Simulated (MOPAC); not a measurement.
# C2H6Hg (dimethylmercury): MNDOD

Aim: the vertical ionisation energy of C2H6Hg (dimethylmercury) at MNDOD, from 2 runs. 

The results are computed with MOPAC 23.2.5.

8 further runs of the same task are left out: 8 set aside as unsound or not needed.

**What is known from experiment.**

Dimethylmercury, $\mathrm{Hg(CH_3)_2}$: measured structure and vibrations of the free molecule

Dimethylmercury in the gas phase has a linear C–Hg–C skeleton, with a single covalent bond from mercury to each methyl carbon. Reference works give the length of this bond as $2.083$ Å [1] and as $r_0 = 2.094 \pm 0.005$ Å, the latter from pure rotational Raman spectra, deuterated species included, in work of 1960 [2]. The two differ by $0.011$ Å; the second is an effective length for the ground vibrational state, not an equilibrium length. The compiled rotational constant $B_0$, for end-over-end rotation, is $0.1162\ \mathrm{cm^{-1}}$ [3].

The vibrational frequencies, also compiled, come from infrared and Raman spectroscopy [3]. The two Hg–C bonds stretch in phase at $515\ \mathrm{cm^{-1}}$ ($\nu_3$) and out of phase at $550\ \mathrm{cm^{-1}}$ ($\nu_7$, $a_2''$) [3]. This gap of about 7% is close to what the masses alone would give for two nearly independent bonds sharing a heavy central atom.

Within the methyl groups, the symmetric deformations lie at $1182$ ($\nu_2$) and $1205\ \mathrm{cm^{-1}}$ ($\nu_6$), and a degenerate deformation at $1475\ \mathrm{cm^{-1}}$ ($\nu_9$, $e'$) [3]. The C–H stretches are at $2910$ ($\nu_1$), $2924$ ($\nu_5$) and $2980\ \mathrm{cm^{-1}}$ ($\nu_8$, $e'$) [3]. Anharmonicity places these stretches roughly 4% below their harmonic counterparts, far more than the spacing between $\nu_1$ and $\nu_5$.

The symmetry labels are those of an eclipsed $D_{3h}$ frame and do not by themselves establish the methyl conformation. As compiled data, these values suit checks of assignment and overall size, not fine tests of a method.

Sources

[1] a printed reference work, on bond lengths and angles of gas-phase molecules
[2] a printed reference work, on gas-phase molecular structures of small organic molecules
[3] a printed reference work, on molecular constants of polyatomic molecules in electronic states

The runs below aren't set against these values.

## 1. The structure to begin with

C2H6Hg has 9 atoms, charge 0, and is taken as a singlet. SMILES: `[CH3][Hg][CH3]`. Geometry: optimised at MNDOD.

Bond lengths: C1–Hg2 2.104 Å, Hg2–C3 2.104 Å, C1–H4 1.107 Å, C1–H5 1.107 Å, C1–H6 1.107 Å, C3–H7 1.107 Å, C3–H8 1.107 Å, C3–H9 1.107 Å. Some angles: C1–Hg2–C3 180.0°, Hg2–C1–H4 109.5°, Hg2–C1–H5 109.4°, Hg2–C1–H6 109.4°, Hg2–C3–H7 109.4°, Hg2–C3–H8 109.4°, Hg2–C3–H9 109.4°, H4–C1–H5 109.5°, H4–C1–H6 109.5°, H5–C1–H6 109.5°.

## 2. The harmonic vibrations at MNDOD

Contents of run.mop:

```
MNDOD FORCE THERMO(200,600,200) SINGLET AUX(PRECISION=6) T=10M THREADS=1
MNDOD frequencies

C     -1.054884 1     1.416393 1    -1.153645 1
Hg    -0.006478 1    -0.004009 1    -0.009251 1
C      1.042311 1    -1.423597 1     1.135778 1
H     -1.963044 1     0.948406 1    -1.580360 1
H     -0.406149 1     1.779990 1    -1.973892 1
H     -1.346128 1     2.267242 1    -0.507805 1
H      0.567159 1    -2.416575 1     1.017165 1
H      2.092800 1    -1.472687 1     0.789479 1
H      1.018097 1    -1.127218 1     2.202287 1
```

The run is started by

```
mopac run.mop
```

run.out (excerpt; [...] marks lines left out):

```text
MOPAC v23.2.5
MNDOD CALCULATION RESULTS
[...]
           Empirical Formula: C2 H6 Hg  =     9 atoms
      MOLECULAR POINT GROUP   :   D3
[...]
 DIPOLE           X         Y         Z       TOTAL
 POINT-CHG.     0.000    -0.000     0.000     0.000
 HYBRID        -0.000    -0.000    -0.000     0.000
 SUM            0.000    -0.000    -0.000     0.000
          GRADIENT NORM =   0.01408
[...]
          ZERO POINT ENERGY      45.061 KCAL/MOL
[...]
 FREQUENCY            59.92         Hg2 -- H 6          +8.3% (728.8%)      0.0%
[...]
 FREQUENCY            65.58         Hg2 -- C 3         +10.6% (876.1%)      0.0%
[...]
 FREQUENCY          3260.57         C 3 -- H 7         +17.7% ( 58.2%)     99.2%
[...]
 FREQUENCY          3260.61         C 3 -- H 9         +17.4% ( 57.7%)     99.1%
[...]
 FREQUENCY          3313.38         C 3 -- H 9          +8.5% ( 39.5%)     97.4%
[...]
 FREQUENCY          3315.41         C 1 -- H 6          +8.5% ( 39.4%)     97.3%
[...]
   TEMP. (K)   PARTITION FUNCTION   H.O.F.    ENTHALPY  HEAT CAPACITY ENTROPY
                                   KCAL/MOL   CAL/MOLE    CAL/K/MOL  CAL/K/MOL
 298.00  VIB.     0.8436D+02                  2254.0100    13.3418    16.3775
         ROT.     0.4789D+04                   888.3052     2.9809    19.8210
         INT.     0.4040D+06                  3142.3152    16.3227    36.1985
         TRA.     0.3387D+28                  1480.5087     4.9681    42.2071
         TOT.                       22.986    4622.8239    21.2909    78.4056
 200.00  VIB.     0.2273D+02                  1125.2481     9.5824    11.8342
         ROT.     0.2633D+04                   596.1780     2.9809    18.6323
[...]
           FORCE CONSTANT IN CARTESIAN COORDINATES (Millidynes/A)
    ATOM   CHEMICAL       X               Y               Z
   NUMBER   SYMBOL  FORCE CONSTANT  FORCE CONSTANT  FORCE CONSTANT
      1       C        4.911723        8.030890        8.030890
      2      Hg        4.213907        0.459308        0.459308
      3       C        4.911723        8.030890        8.030890
      4       H        1.058428        4.272913        1.791076
      5       H        1.059212        0.680579        5.382626
      6       H        1.059950        4.141338        1.921128
      7       H        1.060008        4.684482        1.377926
      8       H        1.059083        0.756196        5.307137
      9       H        1.058498        3.654152        2.409767
[...]
 * JOB ENDED NORMALLY *
[...]
```

Wall time 0.08 s (1 thread of Arm Neoverse N1, shared host).

## 3. The doublet cation: a single-point energy at MNDOD

Contents of input.mop:

```
MNDOD UHF 1SCF CHARGE=1 DISP AUX(PRECISION=6) THREADS=1
job C2H6Hg

C     -1.054884 +1     1.416393 +1    -1.153645 +1
Hg    -0.006478 +1    -0.004009 +1    -0.009251 +1
C      1.042311 +1    -1.423597 +1     1.135778 +1
H     -1.963044 +1     0.948406 +1    -1.580360 +1
H     -0.406149 +1     1.779990 +1    -1.973892 +1
H     -1.346128 +1     2.267242 +1    -0.507805 +1
H      0.567159 +1    -2.416575 +1     1.017165 +1
H      2.092800 +1    -1.472687 +1     0.789479 +1
H      1.018097 +1    -1.127218 +1     2.202287 +1
```

The run is started by

```
mopac input.mop
```

input.out (excerpt; [...] marks lines left out):

```text
MOPAC v23.2.5
MNDOD CALCULATION RESULTS
[...]
           Empirical Formula: C2 H6 Hg  =     9 atoms
      MOLECULAR POINT GROUP   :   D3
[...]
     SCF FIELD WAS ACHIEVED
[...]
                              SUM =        225.96034 KCAL/MOL = FINAL HEAT OF FORMATION
          TOTAL ENERGY            =       -360.96971 EV
          ELECTRONIC ENERGY       =       -947.35980 EV
          CORE-CORE REPULSION     =        586.39008 EV
          COSMO AREA              =        105.84 SQUARE ANGSTROMS
          COSMO VOLUME            =         82.92 CUBIC ANGSTROMS
          IONIZATION POTENTIAL    =         16.140952 EV
          ALPHA SOMO LUMO (EV)    =        -16.141 -6.270
          BETA  SOMO LUMO (EV)    =        -16.530 -8.295
          NO. OF ALPHA ELECTRONS  =          8
          NO. OF BETA  ELECTRONS  =          7
          MOLECULAR WEIGHT        =        230.6594         POINT GROUP:  D3
[...]
              NET ATOMIC CHARGES AND DIPOLE CONTRIBUTIONS
  ATOM NO.   TYPE          CHARGE      No. of ELECS.   s-Pop       p-Pop
    1          C           0.118920        3.8811     1.25230     2.62878
    2         Hg           0.285771        1.7142     1.27044     0.44379
    3          C           0.118920        3.8811     1.25229     2.62879
    4          H           0.079403        0.9206     0.92060
    5          H           0.079397        0.9206     0.92060
    6          H           0.079393        0.9206     0.92061
    7          H           0.079403        0.9206     0.92060
    8          H           0.079397        0.9206     0.92060
    9          H           0.079397        0.9206     0.92060
 DIPOLE           X         Y         Z       TOTAL
 POINT-CHG.     0.001     0.001     0.001     0.002
 HYBRID         0.000    -0.000    -0.000     0.000
 SUM            0.001     0.001     0.001     0.001
[...]
                    (S**2)  =    0.896198
[...]
 * JOB ENDED NORMALLY *
[...]
```

Run time: 0.04 s. Hardware: 1 thread of Arm Neoverse N1, shared host.

## 4. What came out

At MNDOD:

| quantity | value |
| --- | --- |
| run 2, MNDOD: heat of formation | 23.0 kcal/mol |
| run 2, MNDOD: lowest harmonic wavenumber | 60 cm⁻¹ |
| run 2, MNDOD: highest harmonic wavenumber | 3315 cm⁻¹ |
| run 2, MNDOD: zero-point energy | 188.5 kJ/mol |
| doublet cation: total energy | -13.26539 Eh |
| doublet cation: HOMO energy (over α and β) | -16.14 eV |
| doublet cation: LUMO energy (over α and β) | -8.29 eV |
| doublet cation: heat of formation | 226.0 kcal/mol |
| doublet cation: ⟨S²⟩ | 0.896 |
| vertical ionisation energy (to the doublet cation) | 8.802 eV |

What this shows: Removing an electron at fixed nuclei costs 8.80 eV (203 kcal/mol). All 21 modes (run 2, MNDOD) are real, so the shape is a minimum at this level. ⟨S²⟩ (doublet cation) is 0.90 where a pure doublet has 0.75: the reference is spin-contaminated.
